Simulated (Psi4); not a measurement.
# wB97X-V/aug-cc-pVDZ run of GeH3Br (SMILES [GeH3][Br])

Aim: the vertical electron affinity of GeH3Br at wB97X-V/aug-cc-pVDZ, from 2 runs. 

The results are computed with Psi4 1.11.

3 further runs of the same task are left out: 3 set aside as unsound or not needed.

**What is known from experiment.**

The values concern the free molecule in the gas phase, which has $C_{3v}$ symmetry and therefore three $a_1$ and three doubly degenerate $e$ fundamentals. A reference work on vibrational spectroscopy gives all six. The Ge–H stretches are at $2116\ \mathrm{cm^{-1}}$ ($\nu_1$, $a_1$) and $2127.0\ \mathrm{cm^{-1}}$ ($\nu_4$, $e$) [1]. The GeH$_3$ deformations follow at $833\ \mathrm{cm^{-1}}$ ($\nu_2$, $a_1$) and $871.4\ \mathrm{cm^{-1}}$ ($\nu_5$, $e$), and the GeH$_3$ rock at $578.1\ \mathrm{cm^{-1}}$ ($\nu_6$, $e$) [1]. The Ge–Br stretch is the lowest, at $305\ \mathrm{cm^{-1}}$ ($\nu_3$, $a_1$) [1]. These are observed fundamentals, not harmonic wavenumbers. The difference matters most for the two Ge–H stretches, where anharmonicity places the fundamental below the harmonic value by some tens of $\mathrm{cm^{-1}}$, more than the separation between the two modes.

For the Ge–Br bond length, one reference work gives $2.297\ \mathrm{Å}$ [2], and another gives $2.299\ \mathrm{Å}$, from microwave and infrared spectroscopy [3]. The two compiled values differ by only $0.002\ \mathrm{Å}$. They serve to check a calculated bond length to about a hundredth of an ångström, but not to decide between methods whose results differ by a few thousandths.

Sources

[1] a printed reference work, on vibrational frequencies of small polyatomic molecules
[2] a printed reference work, on bond lengths, covalent radii and electronegativity differences
[3] a printed reference work, on gas-phase molecular structures, bond lengths and angles

This is context; the session makes no direct comparison.

### Step 1. Starting point

GeH3Br has 5 atoms, charge 0, and is taken as a singlet. As SMILES, `[GeH3][Br]`. The shape is that of a PBE0-D4/def2-TZVP optimisation.

Bond lengths: Ge1–Br2 2.309 Å, Ge1–H3 1.532 Å, Ge1–H4 1.532 Å, Ge1–H5 1.532 Å. Angles: Br2–Ge1–H3 107.2°, Br2–Ge1–H4 107.2°, Br2–Ge1–H5 107.2°, H3–Ge1–H4 111.7°, H3–Ge1–H5 111.7°, H4–Ge1–H5 111.7°.

### Step 2. A single-point energy at wB97X-V/aug-cc-pVDZ

run.py reads:

```python
import numpy as np
from ase.calculators.psi4 import Psi4
from ase import Atoms

atoms = Atoms(['Ge', 'Br', 'H', 'H', 'H'], positions=[
    [0.139040, 0.013690, -0.129150],
    [-1.548450, -0.152490, 1.438270],
    [0.128210, 1.452190, -0.655100],
    [-0.172230, -0.995930, -1.238090],
    [1.453450, -0.317450, 0.584070],
])
calc = Psi4(atoms=atoms, method='wb97x-v', basis='aug-cc-pVDZ', memory='1600MB', num_threads=1, charge=0, multiplicity=1, label='calc', reference='rks')
calc.psi4.set_options({'puream': True, 'e_convergence': 1e-09, 'd_convergence': 1e-08, 'scf_type': 'pk', 'dft_radial_points': 99, 'dft_spherical_points': 590})
atoms.calc = calc

print(f'energy: {atoms.get_potential_energy():.6f} eV')
```

The run is started by

```bash
$ python run.py
```

calc.dat:

```text
[...]
  Running in c1 symmetry.
[...]
  Nuclear repulsion =  308.239791612824945
[...]
  Multiplicity = 1
[...]
  Nalpha       = 35
  Nbeta        = 35
[...]
    Number of basis functions: 99
[...]
   @RKS iter   1: -4651.76061882732483   -4.32016e+00   1.31801e-02 ADIIS/DIIS
[...]
   @RKS iter  11: -4652.50740389507791   -2.72848e-12   1.97180e-09 DIIS
[...]
    Orbital Energies [Eh]
    ---------------------
    Doubly Occupied:
       1A   -482.672052     2A   -398.655490     3A    -62.550520
       4A    -56.356674     5A    -56.354152     6A    -56.354152
       7A    -49.903692     8A    -44.417371     9A    -44.415911
      10A    -44.415911    11A     -8.805956    12A     -6.634483
      13A     -6.624823    14A     -6.624823    15A     -6.386267
      16A     -4.560796    17A     -4.555546    18A     -4.555546
      19A     -2.752490    20A     -2.749776    21A     -2.749776
      22A     -2.742223    23A     -2.742222    24A     -1.382779
      25A     -1.380140    26A     -1.380140    27A     -1.376148
      28A     -1.376148    29A     -0.900013    30A     -0.691253
      31A     -0.480554    32A     -0.480551    33A     -0.456826
      34A     -0.389985    35A     -0.389985
[...]
  @RKS Final Energy: -4652.50740389507791
   => Energetics <=
    Nuclear Repulsion Energy =            308.2397916128249449
    One-Electron Energy =               -7092.0286583502347639
    Two-Electron Energy =                2264.7119755681937932
    DFT Exchange-Correlation Energy =    -133.7217838079514820
    Empirical Dispersion Energy =           0.0000000000000000
    VV10 Nonlocal Energy =                  0.2912710820901895
    Total Energy =                      -4652.5074038950770046
[...]
 Multipole Moments:
 ------------------------------------------------------------------------------------
     Multipole            Electronic (a.u.)      Nuclear  (a.u.)        Total (a.u.)
 ------------------------------------------------------------------------------------
 L = 1.  Multiply by 2.5417464519 to convert [e a0] to [Debye]
 Dipole X            :         -1.8538462            2.4397590            0.5859128
 Dipole Y            :         -0.1825969            0.2402820            0.0576851
 Dipole Z            :          1.7219044           -2.2661274           -0.5442231
 Magnitude           :                                                    0.8017482
[...]
```

Standard output:

```text
energy: -126601.174949 eV
```

Run time: 56 s. Hardware: 1 thread of AMD EPYC 9R45 (Zen 5), shared host; peak memory 1.1 GiB.

### Step 3. The doublet anion at the same level

brgeh3.xyz reads:

```xyz
5
BrGeH3
Ge     0.139040     0.013690    -0.129150
Br    -1.548450    -0.152490     1.438270
H      0.128210     1.452190    -0.655100
H     -0.172230    -0.995930    -1.238090
H      1.453450    -0.317450     0.584070
```

brgeh3.py reads:

```python
import psi4

psi4.set_memory(1600000000)
psi4.set_num_threads(1)
psi4.set_output_file('brgeh3.out', False)

with open('brgeh3.xyz') as f:
    atoms = ''.join(f.readlines()[2:])
geom = psi4.geometry('-1 2\n' + atoms + 'symmetry c1\nno_reorient\nno_com')

options = {'basis': 'aug-cc-pVDZ', 'reference': 'uks', 'puream': True, 'e_convergence': 1e-09, 'd_convergence': 1e-08, 'scf_type': 'pk', 'dft_radial_points': 99, 'dft_spherical_points': 590, 'maxiter': 100}
psi4.set_options(options)

E, wfn = psi4.energy('wb97x-v', return_wfn=True)
print(f'total energy {E:.8f} hartree = {E * 27.211386:.5f} eV')
```

The run is started by

```bash
$ python brgeh3.py
```

brgeh3.out:

```text
[...]
  Running in c1 symmetry.
[...]
  Nuclear repulsion =  308.239791612825002
[...]
  Multiplicity = 2
[...]
  Nalpha       = 36
  Nbeta        = 35
[...]
    Number of basis functions: 99
[...]
   @UKS iter   1: -4651.45966500845589   -4.01921e+00   1.43075e-02 ADIIS/DIIS
[...]
   @UKS iter  16: -4652.48650588662713   -5.00222e-11   9.89927e-09 DIIS
[...]
   @S^2 Observed:                7.512130104E-01
[...]
    Orbital Energies [Eh]
    ---------------------
    Alpha Occupied:
       1A   -482.523308     2A   -398.485772     3A    -62.402072
       4A    -56.207874     5A    -56.205870     6A    -56.205870
       7A    -49.734856     8A    -44.248557     9A    -44.246798
      10A    -44.246798    11A     -8.657937    12A     -6.485144
      13A     -6.477535    14A     -6.477535    15A     -6.218014
      16A     -4.392819    17A     -4.386911    18A     -4.386911
      19A     -2.603492    20A     -2.601297    21A     -2.601297
      22A     -2.595395    23A     -2.595395    24A     -1.215188
      25A     -1.212304    26A     -1.212304    27A     -1.207931
      28A     -1.207930    29A     -0.755474    30A     -0.536320
      31A     -0.325011    32A     -0.325008    33A     -0.313266
      34A     -0.247325    35A     -0.247324    36A      0.018457
[...]
  @UKS Final Energy: -4652.48650588662713
   => Energetics <=
    Nuclear Repulsion Energy =            308.2397916128250017
    One-Electron Energy =               -7102.9737234240838006
    Two-Electron Energy =                2275.7150596938286071
    DFT Exchange-Correlation Energy =    -133.7609935845223106
    Empirical Dispersion Energy =           0.0000000000000000
    VV10 Nonlocal Energy =                  0.2933598153261326
    Total Energy =                      -4652.4865058866271283
[...]
 Multipole Moments:
 ------------------------------------------------------------------------------------
     Multipole            Electronic (a.u.)      Nuclear  (a.u.)        Total (a.u.)
 ------------------------------------------------------------------------------------
 L = 1.  Multiply by 2.5417464519 to convert [e a0] to [Debye]
 Dipole X            :         90.3228926          -91.3437673           -1.0208747
 Dipole Y            :          8.8950581           -8.9955877           -0.1005296
 Dipole Z            :        -83.8957293           84.8440354            0.9483061
 Magnitude           :                                                    1.3969881
[...]
```

Standard output:

```text
total energy -4652.48650589 hartree = -126600.60617 eV
```

Run time: 78 s. Hardware: 1 thread of AMD EPYC 9R45 (Zen 5), shared host; peak memory 1.1 GiB.

### Step 4. What came out

At wB97X-V/aug-cc-pVDZ:

```
                                         quantity           value
                     singlet GeH3Br: total energy  -4652.50740 Eh
                    singlet GeH3Br: dipole moment          2.04 D
                      singlet GeH3Br: HOMO energy       -10.61 eV
                      singlet GeH3Br: LUMO energy         0.67 eV
                    singlet GeH3Br: HOMO–LUMO gap        11.28 eV
                      doublet anion: total energy  -4652.48651 Eh
doublet anion: HOMO energy (highest over α and β)         0.50 eV
 doublet anion: LUMO energy (lowest over α and β)         3.91 eV
                              doublet anion: ⟨S²⟩           0.751
vertical electron affinity (to the doublet anion)       -0.569 eV
```

The anion lies 0.57 eV (13.1 kcal/mol) above the neutral: the electron isn't bound at this level, and such a value depends on the basis. The HOMO (doublet anion) lies at positive energy, 0.50 eV; only total energies tell whether the electron is bound.
